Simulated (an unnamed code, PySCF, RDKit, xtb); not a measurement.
**Solving CH3Cl, step by step**

Task: start from the formula CH3Cl, draw up candidate structures, narrow them down in stages, and characterise the one that lies lowest at 298.15 K.

The funnel: GFN2-xTB relaxations, single points with a density functional, relaxations at B3LYP-D3(BJ)/def2-SVP, harmonic vibrations, and a last energy at a higher level. All values are calculated.

4 further runs of the same task are left out: 4 set aside as unsound or not needed.

### 1 Drawing up candidates

A program enumerates the bonding patterns with one Lewis structure each (two rings at most, one unusual centre or charged pair), with their diastereomers. O–O, O–halogen and N–halogen bonds and N–N–N chains are not drawn. That gives 1 candidate.

```csv
label,SMILES,spin
c735,CCl,singlet
```

Candidates are built by distance geometry, with a force field where one applies, in up to four conformers (letters a to d). 16 starts with atoms placed at random are added, to find patterns that the rules miss.

### 2 Search with GFN2-xTB

All 17 starts are relaxed the same way. One of them, c563 (atoms placed at random), in full:

File start.xyz:

```xyz
5
c563
C      0.633940     0.096690     0.252440
Cl     0.052690    -0.519910    -1.873380
H      1.521060    -0.166380    -0.497500
H     -0.280690     0.915440    -0.219120
H      0.379370     0.982160    -1.711300
```

Run with:

```sh
$ xtb start.xyz --gfn 2 --opt
```

What it wrote (excerpt; [...] marks lines left out):

```text
* xtb version 6.7.1
[...]
          :  # basis functions                  17          :
[...]
          :  # electrons                        14          :
[...]
          :  Hamiltonian                  GFN2-xTB          :
[...]
          :  net charge                          0          :
          :  unpaired electrons                  0          :
[...]
   *** convergence criteria satisfied after 14 iterations ***
[...]
   *** GEOMETRY OPTIMIZATION CONVERGED AFTER 23 ITERATIONS ***
[...]
   *** convergence criteria satisfied after 3 iterations ***
[...]
         ::                     SUMMARY                     ::
         :::::::::::::::::::::::::::::::::::::::::::::::::::::
         :: total energy              -8.066823422412 Eh    ::
         :: gradient norm              0.000635191365 Eh/a0 ::
         :: HOMO-LUMO gap              2.667856830302 eV    ::
         ::.................................................::
         :: SCC energy                -8.114731752351 Eh    ::
         :: -> isotropic ES            0.002342903435 Eh    ::
         :: -> anisotropic ES          0.001479094612 Eh    ::
         :: -> anisotropic XC          0.002849454201 Eh    ::
         :: -> dispersion             -0.001596384722 Eh    ::
         :: repulsion energy           0.047908329939 Eh    ::
         :: add. restraining           0.000000000000 Eh    ::
         :: total charge              -0.000000000000 e     ::
         :::::::::::::::::::::::::::::::::::::::::::::::::::::
[...]
         7        2.0000           -0.3466403              -9.4326 (HOMO)
         8                         -0.2485984              -6.7647 (LUMO)
[...]
     #   Z          covCN         q      C6AA      α(0)
     1   6 C        2.744    -0.137    31.494     9.189
     2  17 Cl       1.502     0.101    96.242    15.009
     3   1 H        0.926     0.022     2.704     2.571
     4   1 H        0.926     0.022     2.706     2.573
     5   1 H        0.608    -0.007     3.795     3.173
[...]
     #   Z sym  total        # sym  WBO       # sym  WBO       # sym  WBO
 ---------------------------------------------------------------------------
     1   6 C    3.522 --     2 Cl   1.161     3 H    0.982     4 H    0.982
                             5 H    0.398
     2  17 Cl   1.781 --     1 C    1.161     5 H    0.594
     3   1 H    1.000 --     1 C    0.982
     4   1 H    1.000 --     1 C    0.982
     5   1 H    1.000 --     2 Cl   0.594     1 C    0.398
 ---------------------------------------------------------------------------
[...]
molecular dipole:
                 x           y           z       tot (Debye)
 q only:       -0.107       0.037      -0.212
   full:       -0.047       0.355      -0.287       1.167
molecular quadrupole (traceless):
[...]
          | TOTAL ENERGY               -8.066823422412 Eh   |
          | GRADIENT NORM               0.000635191365 Eh/α |
          | HOMO-LUMO GAP               2.667856830302 eV   |
           -------------------------------------------------
[...]
```

### 3 Distinct minima at GFN2-xTB

17 of the 17 relaxations converged; 10 ended on a minimum already found. 7 distinct structures remain:

```csv
label,start,SMILES after,spin,energy (kcal/mol),note
c735a,drawn and random,CCl,singlet,0.0,
c563,random,[CH2][ClH] ‡,singlet,90.1,
c783,random,[CH2][ClH] ‡,singlet,93.2,
c838,random,[CH]Cl.[H][H],singlet,106.3,fell apart
c554,random,[C][Cl].[H].[H][H] ‡,singlet,175.5,fell apart
c221,random,[CH][ClH].[H] ‡,singlet,184.6,fell apart
c028,random,[CH][ClH].[H] ‡,singlet,185.8,fell apart
```

‡ marks the bonded skeleton alone, with all bonds drawn single: no Lewis structure was assigned that passes a check against the bond lengths.

### 4 Screening with a density functional

A choice of the minima (the low ones first, few conformers of a pattern, up to a cap) and the lowest that fell apart get a single point at r2SCAN-D4/def2-SVP on the tight-binding geometry, and one at HF/STO-3G for comparison. The lowest singlets are also tried as triplets at the same geometry (label ending in t). The first, c735a:

File input.yaml:

```yaml
basis:
  gaussian:
    orbitals: def2-SVP
crystal:
  periodic: [false, false, false]
  atoms:
    - {symbol: C, position_ang: [-1.029820, -0.712283, 0.812092]}
    - {symbol: Cl, position_ang: [-0.158717, 0.754170, 1.311767]}
    - {symbol: H, position_ang: [-1.480037, -0.526333, -0.158004]}
    - {symbol: H, position_ang: [-0.316244, -1.528136, 0.753132]}
    - {symbol: H, position_ang: [-1.793084, -0.923954, 1.554318]}
hamiltonian:
  xc: r2scan
  dispersion: d4
scf:
  lower_state_search: off
```

Run with:

```sh
$ dft run input.yaml --threads 1 --pin off --max-ram 2610MiB --events-out events.jsonl --progress --plain --runs-dir runs
```

What it wrote (excerpt; [...] marks lines left out):

```text
Warning: RAYON_NUM_THREADS=1 ignored (pool sized by the plan → 1); use --threads N
Functional definition: r2SCAN
  name "r2SCAN"
[...]
527 factors; their error is unknown
[...]
mean field -13602.22758599 eV, -499.8726438641 hartree, gradient 7.9e-7 eV, S^2 0.000000; 0 other end points of the search recorded, 0 dependent functions left out
reference -13602.22759159 eV, -499.8726440699 hartree; 13, 13 occupied and 34, 34 virtual orbitals, 527 factors
Total energy: -13602.23887344 eV, -499.8730586703 hartree
Checks for a lower state left out: stability, starts, cluster_reference, orbital_swaps, neighbouring_geometries, increment
```

Wall time 2 s (1 thread of AMD EPYC (Zen 3), shared host).

Relative energies in kcal/mol, each column from its lowest structure that stays in one piece:

```csv
label,SMILES,spin,GFN2-xTB,HF/STO-3G,r2SCAN-D4/def2-SVP
c735a,CCl,singlet,0.0,0.0,0.0
c563,[CH2][ClH] ‡,singlet,90.1,202.9,99.7
c783,[CH2][ClH] ‡,singlet,93.2,163.2,104.5
c838,[CH]Cl.[H][H],singlet,106.3,138.1,112.6
c563t,[CH2][ClH] ‡,triplet,–,–,132.4
c735at,CCl,triplet,–,–,163.7
```

‡ marks the bonded skeleton alone, with all bonds drawn single: no Lewis structure was assigned that passes a check against the bond lengths.

### 5 Third filter: density-functional geometries

3 candidates are relaxed at B3LYP-D3(BJ)/def2-SVP (chosen among the lowest in one piece). The first, c735a:

File input.yaml:

```yaml
crystal:
  periodic: [false, false, false]
  atoms:
    - symbol: C
      position_ang: [-1.029820, -0.712283, 0.812092]
    - symbol: Cl
      position_ang: [-0.158717, 0.754170, 1.311767]
    - symbol: H
      position_ang: [-1.480037, -0.526333, -0.158004]
    - symbol: H
      position_ang: [-0.316244, -1.528136, 0.753132]
    - symbol: H
      position_ang: [-1.793084, -0.923954, 1.554318]
basis:
  gaussian:
    orbitals: def2-SVP
hamiltonian:
  xc: {name: B3LYP}
  dispersion: d3bj
scf:
  lower_state_search: "off"
relax:
  f_tol: 0.003
```

Run with:

```sh
$ dft run input.yaml --threads 1 --pin off --max-ram 2610MiB --events-out events.jsonl --progress --plain --runs-dir runs
```

What it wrote (excerpt; [...] marks lines left out):

```text
Warning: RAYON_NUM_THREADS=1 ignored (pool sized by the plan → 1); use --threads N
[...]
Functional definition: B3LYP
  name "B3LYP"
[...]
498 factors; integrals over basis functions are off by at most 2.6e-4 eV
[...]
mean field -13604.22813413 eV, -499.9461626524 hartree, gradient 5.9e-6 eV, S^2 0.000000; 0 other end points of the search recorded, 0 dependent functions left out
[...]
reference -13604.22831121 eV, -499.9461691598 hartree; 13, 13 occupied and 34, 34 virtual orbitals, 498 factors
relax step   1: F+E_penalty+E_count = -13604.33237584 eV  Δ(F+E_penalty+E_count) = +0.000e0 eV  max|allowed force component| = 3.963e-1 eV/Å  Δτ_max = 0.0000 Å  (11 SCF iters, accepted)
[...]
relax step   4: F+E_penalty+E_count = -13604.34553505 eV  Δ(F+E_penalty+E_count) = -1.015e-3 eV  max|allowed force component| = 3.698e-2 eV/Å  Δτ_max = 0.0043 Å  (12 SCF iters, accepted)
[...]
relax step   5: F+E_penalty+E_count = -13604.34560707 eV  Δ(F+E_penalty+E_count) = -7.201e-5 eV  max|allowed force component| = 4.342e-4 eV/Å  Δτ_max = 0.0018 Å  (11 SCF iters, accepted)
Total energy: -13604.34578483 eV, -499.9504862357 hartree
Atom 0 at    -1.026825    -0.707247     0.813791 Å, force    -0.000259    -0.000434    -0.000126 eV/Å
Atom 1 at    -0.147448     0.773164     1.318263 Å, force     0.000056     0.000092     0.000030 eV/Å
Atom 2 at    -1.486778    -0.531104    -0.166848 Å, force     0.000153    -0.000033     0.000304 eV/Å
Atom 3 at    -0.314834    -1.539905     0.750634 Å, force    -0.000215     0.000285     0.000028 eV/Å
Atom 4 at    -1.802018    -0.931444     1.557465 Å, force     0.000266     0.000090    -0.000237 eV/Å
Dipole moment:    -0.185218    -0.311809    -0.106256 e Å
Checks for a lower state left out: stability, starts, cluster_reference, orbital_swaps, neighbouring_geometries, increment
```

Run time: 12 s. Hardware: 1 thread of AMD EPYC (Zen 3), shared host.

Energy change by step (eV): 0.0000, -0.0121, -0.0119, -0.0132, -0.0132.

After the run. Bond lengths: C1–Cl2 1.794 Å, C1–H3 1.097 Å, C1–H4 1.097 Å, C1–H5 1.097 Å. Angles: Cl2–C1–H3 108.9°, Cl2–C1–H4 108.9°, Cl2–C1–H5 108.9°, H3–C1–H4 110.0°, H3–C1–H5 110.0°, H4–C1–H5 110.0°.

### 6 The relaxed candidates

```csv
label,spin,r2SCAN-D4/def2-SVP (kcal/mol),"B3LYP-D3(BJ)/def2-SVP, relaxed (kcal/mol)",time,note
c735a,singlet,0.0,0.0,12 s,
c563,singlet,99.7,97.7,23 s,
c783,singlet,104.5,99.5,27 s,fell apart (Cl.[CH2])
```

c735a: Bond lengths: C1–Cl2 1.794 Å, C1–H3 1.097 Å, C1–H4 1.097 Å, C1–H5 1.097 Å. Angles: Cl2–C1–H3 108.9°, Cl2–C1–H4 108.9°, Cl2–C1–H5 108.9°, H3–C1–H4 110.0°, H3–C1–H5 110.0°, H4–C1–H5 110.0°.

c563: Bond lengths: C1–Cl2 1.733 Å, C1–H3 1.096 Å, C1–H4 1.096 Å, Cl2–H5 1.433 Å. Angles: C1–Cl2–H5 122.5°, Cl2–C1–H3 109.9°, Cl2–C1–H4 109.9°, H3–C1–H4 114.8°.

c783: Bond lengths: C1–H3 1.119 Å, Cl2–H4 1.293 Å, C1–H5 1.119 Å. Angles: H3–C1–H5 101.3°.

### 7 Harmonic analysis of the finalists

The lowest few in one piece go on as finalists (c783 drops out). Harmonic vibrations at B3LYP-D3(BJ)/def2-SVP test each finalist and give the zero-point energy and the thermal terms. The first, c735a:

File input.yaml:

```yaml
crystal:
  periodic: [false, false, false]
  atoms:
    - {symbol: C, position_ang: [-1.026825, -0.707247, 0.813791]}
    - {symbol: Cl, position_ang: [-0.147448, 0.773164, 1.318263]}
    - {symbol: H, position_ang: [-1.486778, -0.531104, -0.166848]}
    - {symbol: H, position_ang: [-0.314834, -1.539905, 0.750634]}
    - {symbol: H, position_ang: [-1.802018, -0.931444, 1.557465]}
basis:
  gaussian:
    orbitals: def2-SVP
hamiltonian:
  xc: {name: B3LYP}
  dispersion: d3bj
scf:
  lower_state_search: off
phonons: {}
```

Run with:

```sh
$ dft run input.yaml --threads 1 --pin off --max-ram 2610MiB --events-out events.jsonl --progress --plain --runs-dir runs
```

What it wrote (excerpt; [...] marks lines left out):

```text
Warning: RAYON_NUM_THREADS=1 ignored (pool sized by the plan → 1); use --threads N
[... 2 set-up lines as earlier in the session ...]
[...]
498 factors; integrals over basis functions are off by at most 3.9e-4 eV
[...]
mean field -13604.24169176 eV, -499.9466608858 hartree, gradient 6.3e-6 eV, S^2 0.000000; 0 other end points of the search recorded, 0 dependent functions left out
[...]
reference -13604.24186952 eV, -499.9466674185 hartree; 13, 13 occupied and 34, 34 virtual orbitals, 498 factors
[...]
498 factors; integrals over basis functions are off by at most 4.0e-4 eV
[...]
mean field -13604.24153316 eV, -499.9466550575 hartree, gradient 1.1e-6 eV, S^2 0.000000; 0 other end points of the search recorded, 0 dependent functions left out
[...]
reference -13604.24171085 eV, -499.9466615876 hartree; 13, 13 occupied and 34, 34 virtual orbitals, 498 factors
[...]
reference -13604.24185747 eV, -499.9466669756 hartree; 13, 13 occupied and 34, 34 virtual orbitals, 498 factors
Total energy: -13604.34578479 eV, -499.9504862343 hartree
Atom 0 at    -1.026825    -0.707247     0.813791 Å, force    -0.000243    -0.000433    -0.000121 eV/Å
Atom 1 at    -0.147448     0.773164     1.318263 Å, force     0.000052     0.000088     0.000029 eV/Å
Atom 2 at    -1.486778    -0.531104    -0.166848 Å, force     0.000149    -0.000032     0.000299 eV/Å
Atom 3 at    -0.314834    -1.539905     0.750634 Å, force    -0.000225     0.000289     0.000030 eV/Å
Atom 4 at    -1.802018    -0.931444     1.557465 Å, force     0.000267     0.000088    -0.000236 eV/Å
Dipole moment:    -0.185218    -0.311809    -0.106256 e Å
Vibrations: 727.98 1011.35 1011.38 1362.44 1456.92 1456.92 3060.36 3174.06 3174.10 cm⁻¹, zero-point energy 1.018871 eV
Checks for a lower state left out: stability, starts, cluster_reference, orbital_swaps, neighbouring_geometries, increment
```

Run time: 37 s. Hardware: 1 thread of AMD EPYC (Zen 3), shared host.

### 8 Thermal terms of the finalists

At 298.15 K and 1 atm, ideal gas, rigid rotor and harmonic oscillator:

```csv
label,SMILES,spin,point group,lowest mode (cm⁻¹),zero-point (kcal/mol),G − E (kcal/mol)
c735a,CCl,singlet,C3v,728,23.5,9.3
c563,[CH2][ClH] ‡,singlet,Cs,412,19.2,4.3
```

‡ marks the bonded skeleton alone, with all bonds drawn single: no Lewis structure was assigned that passes a check against the bond lengths.

### 9 Energies at the top level

Single points at CCSD(T)/def2-TZVPP on the refined geometries decide the order.

c735a, CCSD(T)/def2-TZVPP:

Changes to input.yaml since step 7:

```diff
@@ -10,8 +10,5 @@
   gaussian:
-    orbitals: def2-SVP
-hamiltonian:
-  xc: {name: B3LYP}
-  dispersion: d3bj
-scf:
-  lower_state_search: off
-phonons: {}
+    orbitals: def2-TZVPP
+correlation:
+  method: ccsd_t
+  frozen_orbitals: {Cl: 5, H: 0, C: 1}
```

Run with:

```sh
$ dft run input.yaml --threads 1 --pin off --max-ram 2610MiB --events-out events.jsonl --progress --plain --runs-dir runs
```

What it wrote (excerpt; [...] marks lines left out):

```text
Warning: RAYON_NUM_THREADS=1 ignored (pool sized by the plan → 1); use --threads N
Functional definition: HF
  name "HF"
[...]
662 factors; integrals over basis functions are off by at most 1.2e-3 eV
[...]
mean field -13582.29674608 eV, -499.1401990071 hartree, gradient 1.4e-6 eV, S^2 0.000000; 0 other end points of the search recorded, 0 dependent functions left out
6 core orbitals not correlated: weight in the atoms' cores, before any rotation towards them, 1.000 or more for the frozen orbitals, at most 0.000 for the correlated occupied ones
reference -13582.29674608 eV, -499.1401990071 hartree; 7, 7 occupied and 102, 102 virtual orbitals, 662 factors
second order -10.15700623 eV of doubles, -0.00000000 eV of singles
cycle   1  -10.72268798 eV  change   -5.7e-1 eV  update   5.9e-2
[...]
cycle   8  -11.00880148 eV  change   -9.4e-6 eV  update   1.0e-5
perturbative correction -0.42277706 eV, -0.0155367702 hartree
Total energy: -13593.72832462 eV, -499.5603017697 hartree
```

Run time: 14 s. Hardware: 1 thread of AMD EPYC (Zen 3), shared host.

### 10 c563 at CCSD(T)/def2-TZVPP

File input.yaml:

```yaml
crystal:
  periodic: [false, false, false]
  atoms:
    - {symbol: C, position_ang: [0.629962, -0.265802, -0.208594]}
    - {symbol: Cl, position_ang: [-0.125464, 0.044827, -1.737134]}
    - {symbol: H, position_ang: [1.715598, -0.145464, -0.298064]}
    - {symbol: H, position_ang: [0.161788, 0.347189, 0.569959]}
    - {symbol: H, position_ang: [-0.075513, 1.327249, -2.375026]}
basis:
  gaussian: {orbitals: def2-TZVPP}
correlation: {method: ccsd_t, frozen_orbitals: {Cl: 5, H: 0, C: 1}}
```

Run with:

```sh
$ dft run input.yaml --threads 1 --pin off --max-ram 2610MiB --events-out events.jsonl --progress --plain --runs-dir runs
```

What it wrote (excerpt; [...] marks lines left out):

```text
Warning: RAYON_NUM_THREADS=1 ignored (pool sized by the plan → 1); use --threads N
[... 2 set-up lines as earlier in the session ...]
[...]
665 factors; integrals over basis functions are off by at most 1.1e-3 eV
[...]
mean field -13577.56458225 eV, -498.9662951939 hartree, gradient 3.9e-6 eV, S^2 0.000000; 0 other end points of the search recorded, 0 dependent functions left out
6 core orbitals not correlated: weight in the atoms' cores, before any rotation towards them, 1.000 or more for the frozen orbitals, at most 0.000 for the correlated occupied ones
reference -13577.56458225 eV, -498.9662951939 hartree; 7, 7 occupied and 102, 102 virtual orbitals, 665 factors
second order -10.60149094 eV of doubles, -0.00000000 eV of singles
cycle   1  -11.05019662 eV  change   -4.5e-1 eV  update   8.4e-2
[...]
cycle  12  -11.43163963 eV  change   -6.5e-7 eV  update   5.3e-6
perturbative correction -0.53827684 eV, -0.0197813090 hartree
Total energy: -13589.53449872 eV, -499.4061815105 hartree
```

It took 18 s on 1 thread of AMD EPYC (Zen 3), shared host; peak memory 0.45 GiB.

### 11 Putting it together

Energies in kcal/mol from c735a; G adds the thermal terms to the CCSD(T)/def2-TZVPP energy. The columns left of the relaxed level are at the tight-binding geometries.

```csv
label,SMILES,spin,GFN2-xTB,HF/STO-3G,r2SCAN-D4/def2-SVP,B3LYP-D3(BJ)/def2-SVP,HF/def2-TZVPP,MP2/def2-TZVPP,CCSD(T)/def2-TZVPP,G,share at equilibrium,T1
c735a,CCl,singlet,0.0,0.0,0.0,0.0,0.0,0.0,0.0,0.0,100.0 %,0.008
c563,[CH2][ClH] ‡,singlet,90.1,202.9,99.7,97.7,109.1,98.9,96.7,91.7,< 0.1 %,0.021
```

‡ marks the bonded skeleton alone, with all bonds drawn single: no Lewis structure was assigned that passes a check against the bond lengths.

Lowest found: c735a, `CCl`, a singlet of point group C3v. Bond lengths: C1–Cl2 1.794 Å, C1–H3 1.097 Å, C1–H4 1.097 Å, C1–H5 1.097 Å. Angles: Cl2–C1–H3 108.9°, Cl2–C1–H4 108.9°, Cl2–C1–H5 108.9°, H3–C1–H4 110.0°, H3–C1–H5 110.0°, H4–C1–H5 110.0°.

```xyz
5

C    -1.0268   -0.7072    0.8138
Cl   -0.1474    0.7732    1.3183
H    -1.4868   -0.5311   -0.1668
H    -0.3148   -1.5399    0.7506
H    -1.8020   -0.9314    1.5575
```

### 12 Density, orbitals and dipole (PBE0/def2-TZVPD)

File input.yaml:

```yaml
crystal:
  periodic: [false, false, false]
  atoms:
    - {symbol: C, position_ang: [-1.026825, -0.707247, 0.813791]}
    - {symbol: Cl, position_ang: [-0.147448, 0.773164, 1.318263]}
    - {symbol: H, position_ang: [-1.486778, -0.531104, -0.166848]}
    - {symbol: H, position_ang: [-0.314834, -1.539905, 0.750634]}
    - {symbol: H, position_ang: [-1.802018, -0.931444, 1.557465]}
basis:
  gaussian:
    orbitals: def2-TZVPD
hamiltonian:
  xc: pbe0
output:
  forces: true
  orbitals: {seedname: orbitals}
```

Run with:

```sh
$ dft run input.yaml --threads 1 --pin off --max-ram 2610MiB --events-out events.jsonl --progress --plain --runs-dir runs
```

What it wrote (excerpt; [...] marks lines left out):

```text
Warning: RAYON_NUM_THREADS=1 ignored (pool sized by the plan → 1); use --threads N
Functional definition: PBE0
  name "PBE0"
[...]
635 factors; their error is unknown
[...]
mean field -13603.94458178 eV, -499.9357422957 hartree, gradient 6.4e-5 eV, S^2 0.000000; 0 other end points of the search recorded, 0 dependent functions left out
[...]
reference -13603.94461862 eV, -499.9357436493 hartree; 13, 13 occupied and 97, 97 virtual orbitals, 635 factors
Total energy: -13603.94461862 eV, -499.9357436493 hartree
Atom 0 at    -1.026825    -0.707247     0.813791 Å, force    -0.018733    -0.031539    -0.010745 eV/Å
Atom 1 at    -0.147448     0.773164     1.318263 Å, force    -0.244999    -0.412463    -0.140539 eV/Å
Atom 2 at    -1.486778    -0.531104    -0.166848 Å, force     0.169686     0.013460     0.302621 eV/Å
Atom 3 at    -0.314834    -1.539905     0.750634 Å, force    -0.165966     0.302412     0.039883 eV/Å
Atom 4 at    -1.802018    -0.931444     1.557465 Å, force     0.260012     0.128129    -0.191220 eV/Å
Dipole moment:    -0.199032    -0.335066    -0.114178 e Å
```

Wall time 5.1 s (1 thread of AMD EPYC (Zen 3), shared host).

(Part 1 of 2 ends here.)
